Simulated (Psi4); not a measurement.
# M06-2X/cc-pVDZ (ints tolerance 1e-08, sweep point 4) run of CH3F (fluoromethane), part 2 of 2

Psi4 1.11. The steps go on from the part before.

## (3) The triplet, same level

ch3f.py reads:

```python
import psi4

psi4.set_memory(1600000000)
psi4.set_num_threads(1)
psi4.set_output_file('output.dat', False)

molecule = psi4.geometry("""
0 3
C     -0.050700     0.032900     0.007800
F      1.094100    -0.710500    -0.168600
H     -0.918700    -0.626900    -0.058000
H     -0.104800     0.796000    -0.772000
H     -0.019800     0.508500     0.990700
symmetry c1
""")

options = {'reference': 'uks', 'puream': True, 'scf_type': 'direct', 'dft_radial_points': 99, 'dft_spherical_points': 590, 'ints_tolerance': 1e-08, 'maxiter': 150}
psi4.set_options(options)

e_tot = psi4.energy("m06-2x/cc-pVDZ", molecule=molecule)
print(f'total energy {e_tot:.8f} hartree = {e_tot * 27.211386:.5f} eV')
```

Run with:

```bash
$ python ch3f.py
```

output.dat:

```text
Psi4 1.11 release

   => Loading Basis Set <=

    Name: CC-PVDZ
    Role: ORBITAL
    Keyword: BASIS

         ---------------------------------------------------------
                                   SCF
                              UKS Reference
                        1 Threads,   1525 MiB Core
         ---------------------------------------------------------

  ==> Geometry <==

    Molecular point group: c1
    Full point group: C1

    Geometry (in Angstrom), charge = 0, multiplicity = 3:

       Center              X                  Y                   Z               Mass
    ------------   -----------------  -----------------  -----------------  -----------------
         C           -0.612876164948     0.397978703491     0.094437582678    12.000000000000
         F            0.531923835052    -0.345421296509    -0.081962417322    18.998403162730
         H           -1.480876164948    -0.261821296509     0.028637582678     1.007825032230
         H           -0.666976164948     1.161078703491    -0.685362417322     1.007825032230
         H           -0.581976164948     0.873578703491     1.077337582678     1.007825032230

  Running in c1 symmetry.

  Rotational constants: A =      5.23213  B =      0.86385  C =      0.86384 [cm^-1]
  Rotational constants: A = 156855.16735  B =  25897.45528  C =  25897.36324 [MHz]
  Nuclear repulsion =   37.451250055602642

  Charge       = 0
  Multiplicity = 3
  Electrons    = 18
  Nalpha       = 10
  Nbeta        = 8

  ==> Algorithm <==

  SCF Algorithm Type is DIRECT.
  DIIS enabled.
  MOM disabled.
  Fractional occupation disabled.
  Guess Type is SAD.
  Energy threshold   = 1.00e-06
  Density threshold  = 1.00e-06
  Integral threshold = 1.00e-08

  ==> Primary Basis <==

  Basis Set: CC-PVDZ
    Blend: CC-PVDZ
    Number of shells: 21
    Number of basis functions: 43
    Number of Cartesian functions: 45
    Spherical Harmonics?: true
    Max angular momentum: 2

  ==> DFT Potential <==

   => LibXC <=

    Version 7.1.2

   => Composite Functional: M06-2X <=

    Deriv               =              1
    GGA                 =           TRUE
    Meta                =           TRUE

    Exchange Hybrid     =           TRUE
    MP2 Hybrid          =          FALSE

   => Exchange Functionals <=

    1.0000   XC_HYB_MGGA_X_M06_2X

   => Exact (HF) Exchange <=

    0.5400               HF

   => Correlation Functionals <=

    1.0000   XC_MGGA_C_M06_2X

   => LibXC Density Thresholds  <==

    XC_MGGA_C_M06_2X:  1.00E-12
    XC_HYB_MGGA_X_M06_2X:  1.00E-15

   => Molecular Quadrature <=

    Radial Scheme          =       TREUTLER
    Pruning Scheme         =           NONE
    Nuclear Scheme         =       TREUTLER

    Blocking Scheme        =         OCTREE
    BS radius alpha        =              1
    Pruning alpha          =              1
    Radial Points          =             99
    Spherical Points       =            590
    Total Points           =         280444
    Total Blocks           =           2087
    Max Points             =            256
    Max Functions          =             43
    Weights Tolerance      =       1.00E-15

   => Loading Basis Set <=

    Name: (CC-PVDZ AUX)
    Role: JKFIT
    Keyword: DF_BASIS_SCF

  Starting with a DF guess...

  ==> Integral Setup <==

  DFHelper Memory: AOs need 0.004 GiB; user supplied 0.279 GiB.
  SCF_SUBTYPE=INCORE selected. In-core MEM_DF algorithm will be used.
  Using in-core AOs.

  ==> MemDFJK: Density-Fitted J/K Matrices <==

    J tasked:                   Yes
    K tasked:                   Yes
    wK tasked:                   No
    Memory [MiB]:               285
    Algorithm:                 Core
    Schwarz Cutoff:           1E-08
    Mask sparsity (%):       0.0000
    Fitting Condition:        1E-10

   => Auxiliary Basis Set <=

  Basis Set: (CC-PVDZ AUX)
    Blend: CC-PVDZ-JKFIT
    Number of shells: 75
    Number of basis functions: 209
    Number of Cartesian functions: 237
    Spherical Harmonics?: true
    Max angular momentum: 3

  Cached 100.0% of DFT collocation blocks in 0.838 [GiB].

  Minimum eigenvalue in the overlap matrix is 2.0814932267E-02.
  Reciprocal condition number of the overlap matrix is 4.6205332874E-03.
    Using symmetric orthogonalization.

  ==> Pre-Iterations <==

  SCF Guess: Superposition of Atomic Densities via on-the-fly atomic UHF (no occupation information).

   -------------------------
    Irrep   Nso     Nmo
   -------------------------
     A         43      43
   -------------------------
    Total      43      43
   -------------------------

  ==> Iterations <==

                           Total Energy        Delta E     RMS |[F,P]|

   @DF-UKS iter SAD:  -139.24329040231547   -1.39243e+02   0.00000e+00
   @DF-UKS iter   1:  -139.24365643020283   -3.66028e-04   8.00564e-03 DIIS/ADIIS
   @DF-UKS iter   2:  -139.26491634797827   -2.12599e-02   6.87621e-03 DIIS/ADIIS
   @DF-UKS iter   3:  -139.30743439318383   -4.25180e-02   1.66131e-03 DIIS/ADIIS
   @DF-UKS iter   4:  -139.30894881912238   -1.51443e-03   4.36601e-04 DIIS/ADIIS
   @DF-UKS iter   5:  -139.30922595041440   -2.77131e-04   2.45815e-04 DIIS/ADIIS
   @DF-UKS iter   6:  -139.30929306799877   -6.71176e-05   8.75960e-05 DIIS
   @DF-UKS iter   7:  -139.30931031139369   -1.72434e-05   3.19071e-05 DIIS
   @DF-UKS iter   8:  -139.30931301390964   -2.70252e-06   8.85314e-06 DIIS
   @DF-UKS iter   9:  -139.30931380657537   -7.92666e-07   5.88139e-06 DIIS
   @DF-UKS iter  10:  -139.30931431840506   -5.11830e-07   5.22060e-06 DIIS
   @DF-UKS iter  11:  -139.30931540901099   -1.09061e-06   3.41638e-06 DIIS
   @DF-UKS iter  12:  -139.30931606181346   -6.52802e-07   1.93572e-06 DIIS
   @DF-UKS iter  13:  -139.30931619271777   -1.30904e-07   1.36605e-06 DIIS
   @DF-UKS iter  14:  -139.30931624488352   -5.21657e-08   1.22021e-06 DIIS
   @DF-UKS iter  15:  -139.30931628603128   -4.11478e-08   1.18415e-06 DIIS
   @DF-UKS iter  16:  -139.30931631413762   -2.81063e-08   1.18317e-06 DIIS
   @DF-UKS iter  17:  -139.30931635959428   -4.54567e-08   1.17784e-06 DIIS
   @DF-UKS iter  18:  -139.30931645676316   -9.71689e-08   1.17519e-06 DIIS
   @DF-UKS iter  19:  -139.30931660049271   -1.43730e-07   1.17177e-06 DIIS
   @DF-UKS iter  20:  -139.30931699646504   -3.95972e-07   1.17343e-06 DIIS
   @DF-UKS iter  21:  -139.30931682552213    1.70943e-07   1.17383e-06 DIIS
   @DF-UKS iter  22:  -139.30931714453840   -3.19016e-07   1.18468e-06 DIIS
   @DF-UKS iter  23:  -139.30931666856631    4.75972e-07   1.16835e-06 DIIS
   @DF-UKS iter  24:  -139.30931686675464   -1.98188e-07   1.17372e-06 DIIS
   @DF-UKS iter  25:  -139.30931664716690    2.19588e-07   1.17576e-06 DIIS
   @DF-UKS iter  26:  -139.30931764001301   -9.92846e-07   1.25514e-06 DIIS
   @DF-UKS iter  27:  -139.30931994777438   -2.30776e-06   4.46765e-06 DIIS
   @DF-UKS iter  28:  -139.30930997074390    9.97703e-06   1.85725e-05 DIIS
   @DF-UKS iter  29:  -139.30932263325519   -1.26625e-05   2.16207e-05 DIIS
   @DF-UKS iter  30:  -139.30932309010387   -4.56849e-07   2.96950e-05 DIIS
   @DF-UKS iter  31:  -139.30932217489598    9.15208e-07   5.55350e-05 DIIS
   @DF-UKS iter  32:  -139.30931996783823    2.20706e-06   7.36097e-05 DIIS
   @DF-UKS iter  33:  -139.30931711534612    2.85249e-06   8.95378e-05 DIIS
   @DF-UKS iter  34:  -139.30931313532801    3.98002e-06   1.07365e-04 DIIS/ADIIS
   @DF-UKS iter  35:  -139.30928734027142    2.57951e-05   1.77358e-04 DIIS/ADIIS
   @DF-UKS iter  36:  -139.30920085919914    8.64811e-05   3.06361e-04 DIIS/ADIIS
   @DF-UKS iter  37:  -139.30931499190245   -1.14133e-04   1.03836e-04 DIIS/ADIIS
   @DF-UKS iter  38:  -139.30931356761468    1.42429e-06   1.11279e-04 DIIS/ADIIS
   @DF-UKS iter  39:  -139.30932682473372   -1.32571e-05   2.10511e-05 DIIS
   @DF-UKS iter  40:  -139.30932952775726   -2.70302e-06   2.35915e-05 DIIS
   @DF-UKS iter  41:  -139.30933017090967   -6.43152e-07   3.03405e-06 DIIS
   @DF-UKS iter  42:  -139.30933078666732   -6.15758e-07   1.53790e-05 DIIS
   @DF-UKS iter  43:  -139.30933102630107   -2.39634e-07   1.02913e-05 DIIS
   @DF-UKS iter  44:  -139.30933108719341   -6.08923e-08   5.23083e-06 DIIS
   @DF-UKS iter  45:  -139.30933120878674   -1.21593e-07   6.28008e-06 DIIS
   @DF-UKS iter  46:  -139.30933120834234    4.44402e-10   6.75778e-06 DIIS
   @DF-UKS iter  47:  -139.30933125375591   -4.54136e-08   3.44041e-06 DIIS
   @DF-UKS iter  48:  -139.30933126841296   -1.46570e-08   1.21076e-06 DIIS
   @DF-UKS iter  49:  -139.30933127037855   -1.96559e-09   7.22943e-07 DIIS

  DF guess converged.

  ==> DirectJK: Integral-Direct J/K Matrices <==

    J tasked:                  Yes
    K tasked:                  Yes
    wK tasked:                  No
    Integrals threads:           1
    Screening Type:           CSAM
    Screening Cutoff:        1E-08
    Incremental Fock:           No

   @UKS iter  50:  -139.30935914233788   -1.39309e+02   6.99235e-06 DIIS
   @UKS iter  51:  -139.30935919223927   -4.99014e-08   2.15504e-06 DIIS
   @UKS iter  52:  -139.30935919912508   -6.88581e-09   1.40581e-06 DIIS
   @UKS iter  53:  -139.30935920391732   -4.79224e-09   9.50261e-07 DIIS
  Energy and wave function converged.

  ==> Post-Iterations <==

   Electrons on quadrature grid:
      Nalpha   =   10.0000000907 ; deviation = 9.072e-08
      Nbeta    =    7.9999999948 ; deviation = -5.211e-09
      Ntotal   =   18.0000000855 ; deviation = 8.551e-08

   @Spin Contamination Metric:   5.340451636E-03
   @S^2 Expected:                2.000000000E+00
   @S^2 Observed:                2.005340452E+00
   @S   Expected:                1.000000000E+00
   @S   Observed:                1.000000000E+00

    Orbital Energies [Eh]
    ---------------------

    Alpha Occupied:

       1A    -25.345118     2A    -10.606631     3A     -1.440001
       4A     -0.837590     5A     -0.664448     6A     -0.646975
       7A     -0.622848     8A     -0.491928     9A     -0.456204
      10A     -0.044457

    Alpha Virtual:

      11A      0.121182    12A      0.169804    13A      0.179118
      14A      0.451059    15A      0.464360    16A      0.501467
      17A      0.646190    18A      0.671440    19A      0.673937
      20A      0.939237    21A      0.946404    22A      0.954265
      23A      1.159223    24A      1.288938    25A      1.318682
      26A      1.422600    27A      1.623116    28A      1.631383
      29A      1.661392    30A      1.681697    31A      1.689882
      32A      1.879839    33A      2.084842    34A      2.091105
      35A      2.239004    36A      2.387454    37A      2.416734
      38A      2.454101    39A      3.586639    40A      3.587198
      41A      3.814007    42A      3.846607    43A      4.044745

    Beta Occupied:

       1A    -25.320429     2A    -10.601937     3A     -1.367208
       4A     -0.788551     5A     -0.592798     6A     -0.582547
       7A     -0.524966     8A     -0.427887

    Beta Virtual:

       9A     -0.223557    10A      0.087345    11A      0.152825
      12A      0.163512    13A      0.164267    14A      0.468652
      15A      0.470322    16A      0.532781    17A      0.655937
      18A      0.670946    19A      0.685842    20A      0.963897
      21A      0.984523    22A      0.986840    23A      1.175013
      24A      1.339175    25A      1.348144    26A      1.435767
      27A      1.634858    28A      1.640808    29A      1.682541
      30A      1.705062    31A      1.708155    32A      1.911329
      33A      2.098521    34A      2.108985    35A      2.261397
      36A      2.421409    37A      2.438421    38A      2.490140
      39A      3.623088    40A      3.646603    41A      3.869509
      42A      3.869708    43A      4.060642

    Final Occupation by Irrep:
              A
    DOCC [     8 ]
    SOCC [     2 ]
    NA   [    10 ]
    NB   [     8 ]

  @UKS Final Energy:  -139.30935920391732

   => Energetics <=

    Nuclear Repulsion Energy =             37.4512500556026424
    One-Electron Energy =                -265.4728461000253787
    Two-Electron Energy =                  96.8161700445341040
    DFT Exchange-Correlation Energy =      -8.1039332040287064
    Empirical Dispersion Energy =           0.0000000000000000
    VV10 Nonlocal Energy =                  0.0000000000000000
    Total Energy =                       -139.3093592039173245

  UHF NO Occupations:
  HONO-2 :    8  A 1.9982960
  HONO-1 :    9  A 1.0000000
  HONO-0 :   10  A 1.0000000
  LUNO+0 :   11  A 0.0017040
  LUNO+1 :   12  A 0.0004717
  LUNO+2 :   13  A 0.0002597
  LUNO+3 :   14  A 0.0000992

Computation Completed

Properties will be evaluated at   0.000000,   0.000000,   0.000000 [a0]

Properties computed using the SCF density matrix

 Multipole Moments:

 ------------------------------------------------------------------------------------
     Multipole            Electronic (a.u.)      Nuclear  (a.u.)        Total (a.u.)
 ------------------------------------------------------------------------------------

 L = 1.  Multiply by 2.5417464519 to convert [e a0] to [Debye]
 Dipole X            :          2.7720303           -3.0609235           -0.2888932
 Dipole Y            :         -1.6992638            1.9878344            0.2885706
 Dipole Z            :         -0.5278227            0.4716312           -0.0561915
 Magnitude           :                                                    0.4121769

 ------------------------------------------------------------------------------------

	total time  =         70 seconds =       1.17 minutes
```

The script printed:

```text
total energy -139.30935920 hartree = -3790.80075 eV
```

It took 71 s on 1 thread of Intel Xeon Platinum 8259CL at 2.50GHz (Skylake/Cascade Lake), shared host; peak memory 1.1 GiB.

## (4) Summary of results

What follows sums up all 2 parts.

At M06-2X/cc-pVDZ (ints tolerance 1e-08, sweep point 4):

```
                                        quantity          value
                           singlet: total energy  -139.68315 Eh
                          singlet: dipole moment         1.79 D
                            singlet: HOMO energy      -11.22 eV
                            singlet: LUMO energy        3.12 eV
                          singlet: HOMO–LUMO gap       14.33 eV
                           triplet: total energy  -139.30936 Eh
                          triplet: dipole moment         1.05 D
     triplet: HOMO energy (highest over α and β)       -1.21 eV
                                   triplet: ⟨S²⟩          2.005
vertical energy of the triplet above the singlet      10.171 eV
```

What this shows: At this shape the triplet lies 10.17 eV (235 kcal/mol) above the singlet.
